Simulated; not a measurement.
**triplet OF2 at 6 levels**

We compute a comparison of 6 runs (U-r2SCAN/STO-3G, U-r2SCAN0/STO-3G, UBLYP/STO-3G, UCAM-B3LYP/STO-3G, UBCCD(T)/STO-3G, UCCSD/STO-3G) of triplet OF2. 

Program for the calculation: unnamed code.

50 further runs of the same task are left out: 8 that didn't finish, 42 set aside as unsound or not needed.

**Experimental background.**

Oxygen difluoride, F₂O: measured properties of the free molecule

Oxygen difluoride is a bent molecule of C₂ᵥ symmetry, in which two equal single bonds join the fluorine atoms to a central oxygen that keeps two lone pairs. All values here are for the gas and come from reference works.

Microwave spectroscopy gives an equilibrium O–F distance of 1.4053 Å and an equilibrium F–O–F angle of 103.07° [6]. Another compilation lists 1.42 Å [5], an older value that is too long by about 0.015 Å. The angle hardly changes between compilations: 103.1° for the effective r₀ structure [4] and 103.2° [5].

Because the two fluorine atoms lie close to the axis of least inertia, the molecule is a near-prolate asymmetric top. Its rotational constants in the ground vibrational level are A₀ = 1.961 cm⁻¹, B₀ = 0.363 cm⁻¹ and C₀ = 0.306 cm⁻¹ [4].

Although the bonds are polar, the total dipole moment is small, listed as 0.297 D [7] and 0.30 D [8]. A further entry of 0.2 D [5] is old and coarse, and is too low.

The bonds are weak, and the molecule lies slightly above its elements in enthalpy. The formation enthalpy of the ideal gas at 0 K is 6.40 ± 0.38 kcal/mol [3]. The standard enthalpy of formation is given as 24.7 kJ/mol [1], or about 5.9 kcal/mol; an older compiled value at 298.15 K is 5.5 kcal/mol [2], which is somewhat low. The step from 6.40 to 5.9 kcal/mol is about what the heat contents of the molecule and its elements require between 0 K and room temperature. Zero-point energy matters here: it raises the 0 K formation enthalpy by roughly 0.7 kcal/mol over the static reaction energy, which is more than the quoted uncertainty.

Sources

[1] a printed reference work, on thermochemical data of elements and inorganic compounds
[2] a printed reference work, on heats and free energies of formation, inorganic compounds
[3] a printed reference work, on enthalpies of formation of small gas molecules
[4] a printed reference work, on rotational constants and geometry of small molecules
[5] a printed reference work, on dipole moments and bond data of small molecules
[6] a printed reference work, on gas-phase molecular structures of inorganic molecules
[7] a printed reference work, on dielectric and surface properties of inorganic substances
[8] a printed reference work, on bond lengths and dipole moments of small molecules

The runs below aren't set against these values.

### Step 1. Starting point

OF2 has 3 atoms, charge 0, and is taken as a triplet. As SMILES of the parent species, `FOF`. The coordinates come from a GFN2-xTB relaxation. That shape belongs to the parent species and isn't relaxed for this state.

Bond lengths: F1–O2 1.366 Å, O2–F3 1.366 Å. Angles: F1–O2–F3 106.0°.

### Step 2. The energy at U-r2SCAN/STO-3G (run 1)

job.yaml

```yaml
crystal:
  periodic: [false, false, false]
  atoms:
    - {symbol: F, position_ang: [0.956190, -0.330530, 0.490900]}
    - {symbol: O, position_ang: [0.000730, 0.544900, 0.060070]}
    - {symbol: F, position_ang: [-0.956920, -0.214370, -0.550970]}
basis:
  gaussian: {orbitals: STO-3G}
magnetization: {spin_polarized: true, initial_magnetization: 2}
hamiltonian: {xc: r2scan}
accuracy: high
```

The run is started by

```sh
$ dft run job.yaml --threads 1 --pin off --max-ram 2610MiB --events-out events.jsonl --progress --plain --runs-dir runs
```

Output:

```text
Warning: RAYON_NUM_THREADS=1 ignored (pool sized by the plan → 1); use --threads N
Functional definition: r2SCAN
  name "r2SCAN"
  parameter k0 = 0.174
  parameter k1 = 0.065
  parameter a1 = 4.9479
  exchange = r2scan_x(k0 = k0, k1 = k1, a1 = a1)
  correlation = r2scan_c
250 factors; integrals over basis functions are off by at most 4.7e-8 eV
mean field evaluation 1: about -7363.5787 eV, gradient 5.9e0 eV
mean field evaluation 2: about -7362.7083 eV, gradient 1.3e1 eV
mean field evaluation 4: about -7363.7715 eV, gradient 2.4e0 eV
mean field evaluation 8: about -7363.7875 eV, gradient 1.9e-2 eV
mean field evaluation 16: about -7363.7875 eV, gradient 1.7e-5 eV
mean field evaluation 32: about -7363.8081 eV, gradient 3.9e-1 eV
mean field -7363.78748441 eV, -270.6141986978 hartree, gradient 2.3e-8 eV, S^2 2.003350; 3 other end points of the search recorded, 0 dependent functions left out
reference -7363.78748452 eV, -270.6141987016 hartree; 14, 12 occupied and 1, 3 virtual orbitals, 250 factors
Total energy: -7363.78748452 eV, -270.6141987016 hartree
```

Wall time 5.7 s (1 thread of Arm Neoverse V2, shared host); peak memory 0.17 GiB.

### Step 3. A single-point energy at U-r2SCAN0/STO-3G (run 2)

in.yaml

```yaml
crystal:
  periodic: [false, false, false]
  atoms:
    - {symbol: F, position_ang: [0.956190, -0.330530, 0.490900]}
    - {symbol: O, position_ang: [0.000730, 0.544900, 0.060070]}
    - {symbol: F, position_ang: [-0.956920, -0.214370, -0.550970]}
basis:
  gaussian: {orbitals: STO-3G}
magnetization: {spin_polarized: true, initial_magnetization: 2}
hamiltonian: {xc: {name: r2SCAN0}}
accuracy: high
```

The run is started by

```sh
$ dft run in.yaml --threads 1 --pin off --max-ram 2610MiB --events-out events.jsonl --progress --plain --runs-dir runs
```

Output:

```text
Warning: RAYON_NUM_THREADS=1 ignored (pool sized by the plan → 1); use --threads N
Functional definition: r2SCAN0
  name "r2SCAN0"
  parameter a = 0.25
  parameter k0 = 0.174
  parameter k1 = 0.065
  parameter a1 = 4.9479
  exchange = (1 - a)*r2scan_x(k0 = k0, k1 = k1, a1 = a1) + a*exact_x
  correlation = r2scan_c
250 factors; integrals over basis functions are off by at most 4.7e-8 eV
mean field evaluation 1: about -7362.1651 eV, gradient 9.1e0 eV
mean field evaluation 2: about -7361.5587 eV, gradient 1.4e1 eV
mean field evaluation 4: about -7362.7267 eV, gradient 1.1e0 eV
mean field evaluation 8: about -7362.8139 eV, gradient 8.6e-3 eV
mean field evaluation 16: about -7362.8139 eV, gradient 5.5e-3 eV
mean field evaluation 32: about -7362.8139 eV, gradient 4.2e-8 eV
mean field -7362.81394424 eV, -270.5784217562 hartree, gradient 4.5e-8 eV, S^2 2.010617; 2 other end points of the search recorded, 0 dependent functions left out
reference -7362.81394432 eV, -270.5784217592 hartree; 14, 12 occupied and 1, 3 virtual orbitals, 250 factors
Total energy: -7362.81394432 eV, -270.5784217592 hartree
```

Wall time 6 s (1 thread of Arm Neoverse V2, shared host); peak memory 0.18 GiB.

Runs 3 to 5 aren't shown in full; the table further down has their settings and results.

### Step 4. The energy at UCCSD/STO-3G (run 6)

job.yaml

```yaml
crystal:
  periodic: [false, false, false]
  atoms:
    - {symbol: F, position_ang: [0.956190, -0.330530, 0.490900]}
    - {symbol: O, position_ang: [0.000730, 0.544900, 0.060070]}
    - {symbol: F, position_ang: [-0.956920, -0.214370, -0.550970]}
basis:
  gaussian:
    orbitals: STO-3G
magnetization:
  spin_polarized: true
  initial_magnetization: 2
scf:
  omitted_lower_state_checks: [cluster_reference, increment]
accuracy: high
correlation:
  method: ccsd
  frozen_orbitals: {F: 1, O: 1}
```

The run is started by

```sh
$ dft run job.yaml --threads 1 --pin off --max-ram 2610MiB --events-out events.jsonl --progress --plain --runs-dir runs
```

Output:

```text
Warning: RAYON_NUM_THREADS=1 ignored (pool sized by the plan → 1); use --threads N
[... 18 lines left out ...]
3 core orbitals not correlated: weight in the atoms' cores, before any rotation towards them, 1.000 or more for the frozen orbitals, at most 0.000 for the correlated occupied ones
[... 40 lines left out ...]
Total energy: -7339.30520181 eV, -269.7144914067 hartree
Checks for a lower state left out: cluster_reference, increment
```

Run time: 0.48 s. Hardware: 1 thread of Arm Neoverse V2, shared host.

### Step 5. Overview of the runs

| run | level | frozen core orbitals | energy (Eh) | ⟨S²⟩ | wall time |
| --- | --- | --- | --- | --- | --- |
| 1 | U-r2SCAN/STO-3G | – | -270.614199 | 2.003 | 5.7 s |
| 2 | U-r2SCAN0/STO-3G | – | -270.578422 | 2.011 | 6 s |
| 3 | UBLYP/STO-3G | – | -270.605367 | 2.001 | 2.1 s |
| 4 | UCAM-B3LYP/STO-3G | – | -270.559555 | 2.008 | 5.4 s |
| 5 | UBCCD(T)/STO-3G | 3 | -269.717341 | 2.052 | 0.6 s |
| 6 | UCCSD/STO-3G | 3 | -269.714491 | 2.052 | 0.48 s |

### Step 6. Summary of results

```
                                          quantity          value
                               run 6: total energy  -269.71449 Eh
run 6: correlation energy (3 core orbitals frozen)     -109.3 mEh
          run 6: ⟨S²⟩ of the reference determinant          2.052
                              run 6: T1 diagnostic          0.066
```

Totals of different functionals can't be ranked against each other. In runs 1, 2, 3, 4, 5, 6 the basis is minimal, so the values are rough. All runs together took 20 s, the longest 6 s.
